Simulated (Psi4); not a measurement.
**SVWN5/6-31G(d) (spherical functions) run of C2F4 (SMILES FC(F)=C(F)F)**

Aim: the vertical ionisation energy of C2F4 at SVWN5/6-31G* (spherical functions), from 2 runs. 

The results are computed with Psi4 1.11.

1 further run of the same task is left out (set aside as unsound or not needed).

**Experimental background.**

Tetrafluoroethylene, C₂F₄: measured energies and geometry of the free molecule

These values for gaseous C₂F₄ come from reference works. Dissociative photoionization gives 0 K onsets of 13.717 ± 0.007 eV for CF₃⁺ + CF, 13.740 ± 0.01 eV for CF⁺ + CF₃ and 14.16 ± 0.04 eV for CF₂⁺ + CF₂ [1]. The first two channels differ only in which fragment carries the charge, so their separation of 0.023 eV is the difference between the ionization energies of CF and CF₃. The 0 K onset for CF⁺ + CF₂ + F is 17.39 ± 0.06 eV [1]. It lies 3.65 eV above that for CF⁺ + CF₃, which corresponds to the energy needed to remove F from CF₃. Loss of F from excited states, giving C₂F₃⁺, sets in at 15.88 ± 0.03 eV [1]; this onset is better taken as an upper limit to the ground-state reaction energy than as that energy itself.

The first ionization potential is 10.12 eV [2], close to the well-known adiabatic value. A vertical energy calculated at the neutral geometry lies higher, because the C=C bond lengthens on ionization.

The C–F bond length from gas electron diffraction is 1.319 Å [5]. The F–C–F angle is given as 112.4° [4] and as 114° [3]; the latter is an older, rounded value, and the former is preferred.

The compiled formation enthalpies are doubtful. They are −155.5 kcal/mol at 298.15 K and −154.68 kcal/mol at 0 K [7], and −650.6 kJ/mol [6], which is the 298.15 K value in other units and not independent support. All are old and not negative enough: the usual room-temperature value is now about −675 kJ/mol.

Sources

[1] a printed reference work, on dissociative photoionization thermochemistry of fluorinated ethenes
[2] a printed reference work, on ionization potentials of molecular species
[3] a printed reference work, on bond angles and electron pair repulsion in molecules
[4] a printed reference work, on molecular geometry and bond angles from electron pair domains
[5] a printed reference work, on gas-phase molecular structures of organic and organometallic molecules
[6] a printed reference work, on thermochemistry of gases and solids in plasma processing
[7] a printed reference work, on thermochemical properties of small carbon compounds

This is context; the session makes no direct comparison.

## (1) The molecule

C2F4: 6 atoms, total charge 0, spin state singlet. SMILES: `FC(F)=C(F)F`. The shape is that of a PBE0-D4/def2-TZVP optimisation.

Bond lengths: F1–C2 1.310 Å, C2–F3 1.310 Å, C2–C4 1.320 Å, C4–F5 1.310 Å, C4–F6 1.310 Å. Angles: F1–C2–F3 113.3°, F1–C2–C4 123.4°, F3–C2–C4 123.4°, C2–C4–F5 123.4°, C2–C4–F6 123.4°, F5–C4–F6 113.3°.

## (2) The energy at SVWN5/6-31G(d) (spherical functions)

File job.inp:

```
memory 1600 mb

molecule {
  0 1
  F
  C 1 1.310403
  F 2 1.310461 1 113.27803
  C 2 1.31998 1 123.36136 3 -179.99481
  F 4 1.310425 2 123.36791 1 -0.00722
  F 4 1.310477 5 113.2713 2 179.99658
  units angstrom
  symmetry c1
}

set basis 6-31G*
set puream true
set e_convergence 1e-09
set d_convergence 1e-08
set scf_type pk
set dft_radial_points 99
set dft_spherical_points 590

energy('scf', dft_functional={"name": "SVWN5", "x_functionals": {"LDA_X": {}}, "c_functionals": {"LDA_C_VWN": {}}})
print_variables()
```

Command:

```
$ psi4 -i job.inp -o job.out -n 1
```

job.out, shortened:

```text
[...]
  Running in c1 symmetry.
[...]
  Nuclear repulsion =  245.555227630409746
[...]
  Multiplicity = 1
[...]
  Nalpha       = 24
  Nbeta        = 24
[...]
    Number of basis functions: 84
[...]
   @RKS iter   1:  -472.23920258871527    8.68153e-02   4.68712e-03 DIIS/ADIIS
[...]
   @RKS iter  11:  -472.30294213030027    2.27374e-13   2.47773e-10 DIIS
[...]
    Orbital Energies [Eh]
    ---------------------
    Doubly Occupied:
       1A    -24.143909     2A    -24.143808     3A    -24.143804
       4A    -24.143769     5A     -9.944719     6A     -9.944209
       7A     -1.196263     8A     -1.181655     9A     -1.137741
      10A     -1.125725    11A     -0.721019    12A     -0.591909
      13A     -0.554919    14A     -0.550717    15A     -0.509305
      16A     -0.493284    17A     -0.447657    18A     -0.418832
      19A     -0.392350    20A     -0.387681    21A     -0.386314
      22A     -0.383442    23A     -0.365109    24A     -0.207872
[...]
  @RKS Final Energy:  -472.30294213030027
   => Energetics <=
    Nuclear Repulsion Energy =            245.5552276304097461
    One-Electron Energy =               -1146.9526200147984127
    Two-Electron Energy =                 478.5712469287913677
    DFT Exchange-Correlation Energy =     -49.4767966747029391
    Empirical Dispersion Energy =           0.0000000000000000
    VV10 Nonlocal Energy =                  0.0000000000000000
    Total Energy =                       -472.3029421303002664
[...]
 Multipole Moments:
 ------------------------------------------------------------------------------------
     Multipole            Electronic (a.u.)      Nuclear  (a.u.)        Total (a.u.)
 ------------------------------------------------------------------------------------
 L = 1.  Multiply by 2.5417464519 to convert [e a0] to [Debye]
 Dipole X            :         -0.0000054            0.0000084            0.0000030
 Dipole Y            :          0.0000120           -0.0000045            0.0000075
 Dipole Z            :         -0.0001571           -0.0000547           -0.0002118
 Magnitude           :                                                    0.0002120
[...]
```

It took 5.7 s on 1 thread of Intel Xeon 6975P-C (Granite Rapids), shared host; peak memory 0.48 GiB.

## (3) The doublet cation: energy and gradient at USVWN5/6-31G(d) (spherical functions)

File input.in:

```
memory 1600 MB

molecule {
  1 2
  F      1.169200    -1.134500    -0.708000
  C      0.202500    -0.640200     0.025700
  F     -0.337500    -1.520600     0.832300
  C     -0.188400     0.618800    -0.041100
  F      0.351500     1.499300    -0.847600
  F     -1.155200     1.113100     0.692600
  units angstrom
  symmetry c1
}

set {
  basis                6-31G*
  reference            uks
  puream               true
  e_convergence        1e-09
  d_convergence        1e-08
  scf_type             pk
  dft_radial_points    99
  dft_spherical_points 590
  maxiter              200
}

result, w = gradient("scf", dft_functional={"name": "SVWN5", "x_functionals": {"LDA_X": {}}, "c_functionals": {"LDA_C_VWN": {}}}, return_wfn=True)
```

Command:

```
$ psi4 -n 1 input.in input.out
```

input.out, shortened:

```text
[...]
  Running in c1 symmetry.
[...]
  Nuclear repulsion =  245.555220689731556
[...]
  Multiplicity = 2
[...]
  Nalpha       = 24
  Nbeta        = 23
[...]
    Number of basis functions: 84
[...]
   @UKS iter   1:  -471.92735147906097    3.98666e-01   2.60585e-03 DIIS/ADIIS
[...]
   @UKS iter  12:  -471.94509950541851   -5.68434e-13   9.49402e-09 DIIS
[...]
   @S^2 Observed:                7.505060447E-01
[...]
  @UKS Final Energy:  -471.94509950541851
   => Energetics <=
    Nuclear Repulsion Energy =            245.5552206897315557
    One-Electron Energy =               -1132.6352747943587929
    Two-Electron Energy =                 464.1141659434101712
    DFT Exchange-Correlation Energy =     -48.9792113442013957
    Empirical Dispersion Energy =           0.0000000000000000
    VV10 Nonlocal Energy =                  0.0000000000000000
    Total Energy =                       -471.9450995054185114
[...]
 Multipole Moments:
 ------------------------------------------------------------------------------------
     Multipole            Electronic (a.u.)      Nuclear  (a.u.)        Total (a.u.)
 ------------------------------------------------------------------------------------
 L = 1.  Multiply by 2.5417464519 to convert [e a0] to [Debye]
 Dipole X            :          0.0001213            0.0000453            0.0001666
 Dipole Y            :         -0.0000552           -0.0000226           -0.0000779
 Dipole Z            :         -0.0000906           -0.0000226           -0.0001133
 Magnitude           :                                                    0.0002160
[...]
  -Total Gradient:
     Atom            X                  Y                   Z
    ------   -----------------  -----------------  -----------------
       1        0.029927407546    -0.025280901407    -0.019294537809
       2       -0.044741475546     0.144200753980    -0.007662829101
       3       -0.010998138256    -0.035794829808     0.022554464284
       4        0.044805306565    -0.144228961130     0.007617609041
       5        0.010973957102     0.035792538656    -0.022529932545
       6       -0.029967006655     0.025311407304     0.019315181757
[...]
```

It took 11 s on 1 thread of Intel Xeon 6975P-C (Granite Rapids), shared host; peak memory 0.49 GiB.

## (4) Outcome

At SVWN5/6-31G* (spherical functions):

| quantity | value |
| --- | --- |
| singlet C2F4: total energy | -472.30294 Eh |
| singlet C2F4: dipole moment | 0.00 D |
| singlet C2F4: HOMO energy | -5.66 eV |
| singlet C2F4: LUMO energy | 0.08 eV |
| singlet C2F4: HOMO–LUMO gap | 5.74 eV |
| doublet cation: total energy | -471.94510 Eh |
| doublet cation: HOMO energy (highest over α and β) | -14.53 eV |
| doublet cation: LUMO energy (lowest over α and β) | -13.81 eV |
| doublet cation: ⟨S²⟩ | 0.751 |
| doublet cation: largest force on an atom | 7.776 eV/Å |
| vertical ionisation energy (to the doublet cation) | 9.737 eV |

What this shows: The vertical ionisation energy comes to 9.74 eV (225 kcal/mol). −ε(HOMO) before ionisation, 5.66 eV, is 4.08 eV below this ionisation energy.
